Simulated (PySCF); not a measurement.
# SnCl₄: a look at the electrons

Aim: take SnCl₄ and analyse its density (charges, bond critical points, surface potential), see where an electron leaves and enters and measure its response to a uniform field.

Program: PySCF 2.14.0. Level of theory: levels as typed in each script, gas phase, geometry from GFN2-xTB. These are calculated values, not measurements.

**1. The starting structure**

SMILES `Cl[Sn](Cl)(Cl)Cl`, 5 atoms, charge 0, spin multiplicity 1.

Bond lengths: Cl1–Sn2 2.317 Å, Sn2–Cl3 2.317 Å, Sn2–Cl4 2.316 Å, Sn2–Cl5 2.316 Å. Angles: Cl1–Sn2–Cl3 109.5°, Cl1–Sn2–Cl4 109.5°, Cl1–Sn2–Cl5 109.5°, Cl3–Sn2–Cl4 109.5°, Cl3–Sn2–Cl5 109.5°, Cl4–Sn2–Cl5 109.5°.

Coordinates:

```
Cl    1.8482   -1.3373    0.4027
Sn    0.0001   -0.0001   -0.0001
Cl   -1.8483   -1.3374   -0.4026
Cl    0.4027    1.3374   -1.8478
Cl   -0.4028    1.3375    1.8478
```

**2. Density, bond paths and surface potential (PBE0/def2-tzvp)**

input.py

```python
import numpy as np
from pyscf import gto, scf, dft
from pyscf.scf import atom_ks, atom_hf
from scipy.linalg import block_diag

def solve(mol, dm0=None, hcore=None):
    mf = (dft.UKS if mol.spin else dft.RKS)(mol, xc='pbe0')
    mf.grids.level = 3
    mf = mf.density_fit(auxbasis='def2-universal-jkfit')
    mf.conv_tol, mf.max_cycle = 1e-8, 80
    if hcore is not None:
        mf.get_hcore = lambda *args: hcore
    mf.kernel(dm0)
    if not mf.converged:
        mf = mf.newton().run(mf.mo_coeff, mf.mo_occ, max_cycle=30)
    assert mf.converged, 'SCF not converged'
    return mf

mol = gto.M(atom='''
Cl     1.84825    -1.33734     0.40273
Sn     0.00005    -0.00006    -0.00007
Cl    -1.84829    -1.33738    -0.40259
Cl     0.40272     1.33743    -1.84778
Cl    -0.40280     1.33748     1.84784
''', basis='def2-tzvp', ecp={'Sn': 'def2-tzvp'}, charge=0, spin=0, verbose=4)
mf = solve(mol)
mf.analyze()
# spherically averaged free atoms, for the promolecule
atom_ks.AtomSphAverageRKS.init_guess_by_vsap = lambda self, mol=None: self.init_guess_by_minao(mol)  # core potentials
atm = atom_ks.get_atm_nrks(mol, xc='pbe0')
pro = block_diag(*[(atm[a[0]][2] * atm[a[0]][3]) @ atm[a[0]][2].T for a in mol._atom])
np.savez('result.npz', e=mf.e_tot, c=mf.mo_coeff, occ=mf.mo_occ, eps=mf.mo_energy, pro=pro, dip=mf.dip_moment(verbose=0), s2=mf.spin_square()[0])
```

Started as:

```console
$ OMP_NUM_THREADS=1 python input.py
```

**4. Removing and adding an electron (PBE0/def2-tzvp)**

Edit input.py of step 2 so:

```diff
@@ -26,3 +26,12 @@
 mf = solve(mol)
-mf.analyze()
+out = dict(e0=mf.e_tot, dm0=mf.make_rdm1(), c=mf.mo_coeff, occ=mf.mo_occ, eps=mf.mo_energy)
+for name, dq, spin in [('cation', 1, 1)]:
+    ion = mol.copy().set(charge=mol.charge + dq, spin=spin).build()
+    mi = solve(ion)
+    if spin and dq > 0 and mol.nao < 130:
+        c, _, stable, _ = mi.stability(return_status=True)
+        if not stable:
+            mi = solve(ion, mi.make_rdm1(c, mi.mo_occ))
+    print(name, 'vertical energy change / eV', (mi.e_tot - mf.e_tot) * 27.211386)
+    out.update({'e_' + name: mi.e_tot, 'dm_' + name: mi.make_rdm1(), 's2_' + name: mi.spin_square()[0], 'eps_' + name: mi.mo_energy, 'occ_' + name: mi.mo_occ})
 # spherically averaged free atoms, for the promolecule
@@ -31,2 +40,2 @@
 pro = block_diag(*[(atm[a[0]][2] * atm[a[0]][3]) @ atm[a[0]][2].T for a in mol._atom])
-np.savez('result.npz', e=mf.e_tot, c=mf.mo_coeff, occ=mf.mo_occ, eps=mf.mo_energy, pro=pro, dip=mf.dip_moment(verbose=0), s2=mf.spin_square()[0])
+np.savez('result.npz', pro=pro, **out)
```

**5. Response to an electric field (PBE0/def2-tzvp)**

Edit input.py of step 4 so:

```diff
@@ -25,13 +25,10 @@
 ''', basis='def2-tzvp', ecp={'Sn': 'def2-tzvp'}, charge=0, spin=0, verbose=4)
+field = np.array([0.004, 0.0, 0.0])  # atomic units
+mol.set_common_orig(mol.atom_charges() @ mol.atom_coords() / mol.atom_charges().sum())
 mf = solve(mol)
-out = dict(e0=mf.e_tot, dm0=mf.make_rdm1(), c=mf.mo_coeff, occ=mf.mo_occ, eps=mf.mo_energy)
-for name, dq, spin in [('cation', 1, 1)]:
-    ion = mol.copy().set(charge=mol.charge + dq, spin=spin).build()
-    mi = solve(ion)
-    if spin and dq > 0 and mol.nao < 130:
-        c, _, stable, _ = mi.stability(return_status=True)
-        if not stable:
-            mi = solve(ion, mi.make_rdm1(c, mi.mo_occ))
-    print(name, 'vertical energy change / eV', (mi.e_tot - mf.e_tot) * 27.211386)
-    out.update({'e_' + name: mi.e_tot, 'dm_' + name: mi.make_rdm1(), 's2_' + name: mi.spin_square()[0], 'eps_' + name: mi.mo_energy, 'occ_' + name: mi.mo_occ})
+out = dict(dm0=mf.make_rdm1(), d0=mf.dip_moment(unit='AU'), e0=mf.e_tot)
+for name, sign in (('p', 1), ('m', -1)):
+    h = mf.get_hcore() + sign * np.einsum('x,xij->ij', field, mol.intor('int1e_r'))
+    mi = solve(mol, mf.make_rdm1(), h)
+    out.update({'dm' + name: mi.make_rdm1(), 'd' + name: mi.dip_moment(unit='AU'), 'e' + name: mi.e_tot})
 # spherically averaged free atoms, for the promolecule
```

(Steps that only read results are left out.)

**Question.** What will these runs give? Wanted: dipole moment; HOMO, LUMO; polarisability along the field.

The runs gave:

| quantity | value |
| --- | --- |
| dipole moment (PBE0/def2-tzvp) | 0.00 D |
| HOMO, LUMO (PBE0/def2-tzvp) | -9.77, -3.52 eV |
| polarisability along the field (PBE0/def2-tzvp) | 85.3 bohr³ |

What this shows: At PBE0/def2-tzvp: The highest Hirshfeld charge is on Sn2 (+0.56 e), the lowest on Cl1, Cl3, Cl4 and Cl5 (−0.14 e). The geometry was not optimised at these levels.

**Sources of the measured values.**

Photoelectron spectroscopy of the gas gives a vertical ionisation energy of 12.13 ± 0.02 eV for the 1t₁ orbital, which is a chlorine lone-pair level by symmetry, and an adiabatic value of 11.88 ± 0.05 eV [1]. The vertical energies of the deeper 2t₂ and 2a₁ orbitals are 14.29 ± 0.01 and 17.36 ± 0.05 eV [1]. The vertical values correspond to a cation held at the geometry of the neutral molecule, the adiabatic one to a relaxed cation.

Vibrational spectroscopy of the gas places the symmetric stretch ν₁ (A₁) at 369.1 cm⁻¹ and the antisymmetric stretch ν₃ (F₂) at 408.2 cm⁻¹, with the bends ν₂ (E) at 95.2 cm⁻¹ and ν₄ (F₂) at 126.1 cm⁻¹ [4]. Anharmonicity puts observed stretching fundamentals slightly below harmonic wavenumbers. The choice of chlorine isotope matters more: only chlorine moves in ν₁, so replacing all ³⁵Cl by ³⁷Cl lowers it by about 10 cm⁻¹.

Gas-phase structural work gives an Sn–Cl bond length of 2.281 Å [2], which fixes the whole geometry of the tetrahedral molecule. Vibrational averaging tends to make a measured bond length slightly longer than the equilibrium distance found by minimising the energy.

Compiled thermochemistry gives a standard enthalpy of formation from the elements of −471.5 kJ/mol [3]. This refers to the gaseous molecule and not to the liquid, the usual form of the compound at room temperature, whose enthalpy of formation is more negative.

Sources

[1] a printed reference work, on photoelectron ionization energies of small inorganic molecules
[2] a printed reference work, on bond lengths and angles of gas-phase molecules
[3] a printed reference work, on standard thermochemical data of inorganic compounds
[4] a printed reference work, on vibrational frequencies of tetrahedral halogeno compounds

Run times: 3 timed runs behind this (inputs of 5 atoms) took 16 s to 2.7 min of wall time each, on one thread of Intel Xeon Platinum 8488C (Sapphire Rapids). The hosts were shared with other jobs.
